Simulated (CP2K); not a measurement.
**PM3 run of InCl (SMILES [Cl][In])**

What is the vertical ionisation energy of InCl at PM3? 

The results are computed with CP2K 2026.2.

9 further runs of the same task are left out: 7 that didn't finish, 2 set aside as unsound or not needed.

**Experimental background.**

These values, all taken from reference works, describe free InCl in the gas phase, not solid indium(I) chloride. In the ¹Σ ground state the bond length is 2.4012 Å [4]. Microwave spectroscopy gives Bₑ = 0.1090580 cm⁻¹ for ¹¹⁵In³⁵Cl in the X ¹Σ⁺ state [3], which corresponds to the same bond length. The harmonic wavenumber ωₑ of that state, from electronic band spectra, is 317.4 cm⁻¹ [3], to be compared with a computed harmonic value. In the excited A ³Π₀⁺ state the bond is shorter and stiffer: band spectra give rₑ = 2.333 Å, Bₑ = 0.1155 cm⁻¹ and ωₑ = 340.3 cm⁻¹ [3].

The dissociation energy D₀ of ¹¹⁵In³⁵Cl is given as 428 kJ/mol [1] and, from thermochemical data with spectroscopic evidence, as 4.44 eV [3], which is the same energy in other units. Another compilation gives 435 kJ/mol for the bond strength [2]. The difference of 7 kJ/mol is smaller than the effect of spin-orbit coupling, which lowers the separated atoms, chiefly indium, more than the molecule. A calculation that omits it overestimates the dissociation energy by roughly 20 kJ/mol (0.2 eV), before any other error.

The first ionisation energy is listed as 9.51 eV, a value that its source marks as less certain [6], while photoelectron spectroscopy gives a vertical value of 9.75 eV [3]. The latter is the one to set beside an energy difference computed at the geometry of the neutral molecule. In the ultraviolet, molecular absorption spectrometry uses a wavelength of 267.2 nm [5].

Microwave spectroscopy gives nuclear quadrupole coupling constants e²Qq of −657 MHz at indium and −13.7 MHz at chlorine [7]. A second compilation lists 657.48 MHz for ¹¹⁵In [8], which matches the microwave result in magnitude but not in sign, and is best read as a magnitude. The chlorine coupling is far weaker than in a free chlorine atom, as expected for a strongly ionic bond.

Sources

[1] a printed reference work, on Group 13 diatomic hydrides and halides
[2] a printed reference work, on melting points, boiling points and bond dissociation energies
[3] a printed reference work, on spectroscopic constants of diatomic indium halides
[4] a printed reference work, on bond properties of heteronuclear diatomic molecules
[5] a printed reference work, on molecular absorption spectrometry of diatomic metal halides
[6] a printed reference work, on gas-phase ionization energies and ion thermochemistry of chlorine compounds
[7] a printed reference work, on nuclear quadrupole coupling in group III compounds
[8] a printed reference work, on nuclear quadrupole resonance data for metal compounds

This is context; the session makes no direct comparison.

**1. Starting point**

InCl has 2 atoms, charge 0, and is taken as a singlet. SMILES: `[Cl][In]`. The coordinates come from a PBE0-D4/def2-TZVP relaxation.

Bond lengths: Cl1–In2 2.414 Å.

**2. The energy at PM3**

molecule.xyz reads:

```xyz
2

Cl     0.000000     0.000000    -0.013930
In     0.000000     0.000000     2.399590
```

mol.inp reads:

```
&FORCE_EVAL
 METHOD QUICKSTEP
 &DFT
  &QS
   METHOD PM3
   EPS_DEFAULT 1.0E-10
   &SE
    &COULOMB
     CUTOFF [angstrom] 50
     RC_RANGE [angstrom] 0
    &END COULOMB
    &EXCHANGE
     CUTOFF [angstrom] 50
     RC_RANGE [angstrom] 0
    &END EXCHANGE
   &END SE
  &END QS
  &POISSON
   PERIODIC NONE
   POISSON_SOLVER ANALYTIC
  &END POISSON
  &SCF
   SCF_GUESS ATOMIC
   EPS_SCF 1.0E-06
   MAX_SCF 150
   ADDED_MOS 4
   &DIAGONALIZATION
    ALGORITHM STANDARD
   &END DIAGONALIZATION
   &MIXING
    METHOD DIRECT_P_MIXING
    ALPHA 0.4
   &END MIXING
  &END SCF
  &PRINT
   &MOMENTS
    PERIODIC F
    REFERENCE COM
    MAX_MOMENT 1
   &END MOMENTS
   &MO ON
    ENERGIES T
    OCCUPATION_NUMBERS T
    NDIGITS 6
    &EACH
     QS_SCF 0
    &END EACH
    ADD_LAST NUMERIC
   &END MO
   &HIRSHFELD OFF
   &END HIRSHFELD
  &END PRINT
 &END DFT
 &SUBSYS
  &CELL
   ABC 10 10 12.4
   PERIODIC NONE
  &END CELL
  &TOPOLOGY
   COORD_FILE_NAME molecule.xyz
   COORD_FILE_FORMAT XYZ
   &CENTER_COORDINATES
   &END CENTER_COORDINATES
  &END TOPOLOGY
 &END SUBSYS
&END FORCE_EVAL

&GLOBAL
 PROJECT mol
 RUN_TYPE ENERGY
 PRINT_LEVEL MEDIUM
&END GLOBAL
```

Started as:

```bash
OMP_NUM_THREADS=1 cp2k.psmp -i mol.inp -o mol.out
```

Output:

```text
CP2K| version string:                                       CP2K version 2026.2
[...]
 GLOBAL| Method name                                                        CP2K
[...]
 GLOBAL| Run type                                                         ENERGY
[...]
 *** WARNING in qs_environment.F:2210 :: More added MOs requested than     ***
 *** available. The full set of unoccupied MOs will be used. Use           ***
 *** 'ADDED_MOS -1' to always use all available MOs and to get rid of this ***
[...]
                             - Atoms:                                          2
[...]
                             - Spherical basis functions:                      8
[...]
 Number of electrons:                                                         10
[...]
     1 P_Mix/Diag. 0.40E+00    0.0     1.19578540       -12.5213242115 -1.25E+01
[...]
    13 DIIS/Diag.  0.87E-07    0.0     0.00000017       -13.6531039014 -3.47E-12
  *** SCF run converged in    13 steps ***
  Core-core repulsion energy [eV]:                            107.86816938649399
  Core Hamiltonian energy [eV]:                              -562.45636876208323
  Two-electron integral energy [eV]:                          166.13669656029779
  Electronic energy [eV]:                                    -479.38802048193435
  Total energy [eV]:                                         -371.51985109544034
  Atomic reference energy [eV]:                               370.94223812891073
  Heat of formation [kcal/mol]:                               -13.32007249832786
[...]
 SE_DIPOLE| Moment [Debye]          0.00000000      -0.00000000      -3.96935672
 SE_DIPOLE| Derivative [a.u.]       0.00000000       0.00000000       0.00000000
 ENERGY| Total FORCE_EVAL ( QS ) energy [hartree]            -13.653103901436697
[...]
```

It took 0.28 s on 1 thread of Arm Neoverse V1, shared host.

**3. The doublet cation**

molecule.xyz is that of step 2.

calc.inp reads:

```
&GLOBAL
    PROJECT calc
    RUN_TYPE ENERGY
    PRINT_LEVEL MEDIUM
&END GLOBAL

&FORCE_EVAL
    METHOD QS
    &DFT
        CHARGE 1
        MULTIPLICITY 2
        UKS T
        ! Quickstep
        &QS
            METHOD PM3
            EPS_DEFAULT 1.0E-10
            &SE
                &COULOMB
                    CUTOFF [angstrom] 50
                    RC_RANGE [angstrom] 0
                &END COULOMB
                &EXCHANGE
                    CUTOFF [angstrom] 50
                    RC_RANGE [angstrom] 0
                &END EXCHANGE
            &END SE
        &END QS
        &POISSON
            PERIODIC NONE
            POISSON_SOLVER ANALYTIC
        &END POISSON
        ! SCF settings
        &SCF
            SCF_GUESS ATOMIC
            EPS_SCF 1.0E-06
            MAX_SCF 150
            ADDED_MOS 4
            &DIAGONALIZATION
                ALGORITHM STANDARD
            &END DIAGONALIZATION
            &MIXING
                METHOD DIRECT_P_MIXING
                ALPHA 0.4
            &END MIXING
        &END SCF
        &PRINT
            &MOMENTS
                PERIODIC F
                REFERENCE COM
                MAX_MOMENT 1
            &END MOMENTS
            &MO ON
                ENERGIES T
                OCCUPATION_NUMBERS T
                NDIGITS 6
                &EACH
                    QS_SCF 0
                &END EACH
                ADD_LAST NUMERIC
            &END MO
            &HIRSHFELD OFF
            &END HIRSHFELD
        &END PRINT
    &END DFT
    ! atoms, cell and kinds
    &SUBSYS
        ! vacuum box
        &CELL
            ABC 10 10 12.4
            PERIODIC NONE
        &END CELL
        &TOPOLOGY
            COORD_FILE_NAME molecule.xyz
            COORD_FILE_FORMAT XYZ
            &CENTER_COORDINATES
            &END CENTER_COORDINATES
        &END TOPOLOGY
    &END SUBSYS
&END FORCE_EVAL
```

Started as:

```bash
OMP_NUM_THREADS=1 cp2k.psmp -i calc.inp -o calc.out
```

Output:

```text
CP2K| version string:                                       CP2K version 2026.2
[...]
 GLOBAL| Method name                                                        CP2K
[...]
 GLOBAL| Run type                                                         ENERGY
[...]
 *** WARNING in qs_environment.F:2210 :: More added MOs requested than     ***
 *** available. The full set of unoccupied MOs will be used. Use           ***
 *** 'ADDED_MOS -1' to always use all available MOs and to get rid of this ***
[...]
                             - Atoms:                                          2
[...]
                             - Spherical basis functions:                      8
[...]
 Number of electrons:                                                          5
[...]
     1 P_Mix/Diag. 0.40E+00    0.0     0.67424007       -11.9227011484 -1.19E+01
[...]
    20 DIIS/Diag.  0.24E-06    0.0     0.00000070       -13.2993476422 -4.73E-12
  *** SCF run converged in    20 steps ***
  Core-core repulsion energy [eV]:                            107.86816938649399
  Core Hamiltonian energy [eV]:                              -517.45287342333927
  Two-electron integral energy [eV]:                           95.38210060789471
  Electronic energy [eV]:                                    -469.76182311939181
  Total energy [eV]:                                         -361.89365373289786
  Atomic reference energy [eV]:                               370.94223812891073
  Heat of formation [kcal/mol]:                               208.66532980774446
[...]
 SE_DIPOLE| Moment [Debye]         -0.00000000      -0.00000000      -0.58358132
 SE_DIPOLE| Derivative [a.u.]       0.00000000       0.00000000       0.00000000
 ENERGY| Total FORCE_EVAL ( QS ) energy [hartree]            -13.299347642170849
[...]
```

Wall time 0.3 s (1 thread of Arm Neoverse V1, shared host).

**4. What came out**

Level: PM3.

```
                                          quantity           value
                        singlet InCl: total energy    -13.65310 Eh
                       singlet InCl: dipole moment          3.97 D
                         singlet InCl: HOMO energy        -9.94 eV
                         singlet InCl: LUMO energy        -1.57 eV
                       singlet InCl: HOMO–LUMO gap         8.37 eV
                   singlet InCl: heat of formation  -13.3 kcal/mol
                      doublet cation: total energy    -13.29935 Eh
doublet cation: HOMO energy (highest over α and β)       -16.03 eV
 doublet cation: LUMO energy (lowest over α and β)        -9.31 eV
                 doublet cation: heat of formation  208.7 kcal/mol
vertical ionisation energy (to the doublet cation)        9.626 eV
```

What this shows: The vertical ionisation energy comes to 9.63 eV (222 kcal/mol).
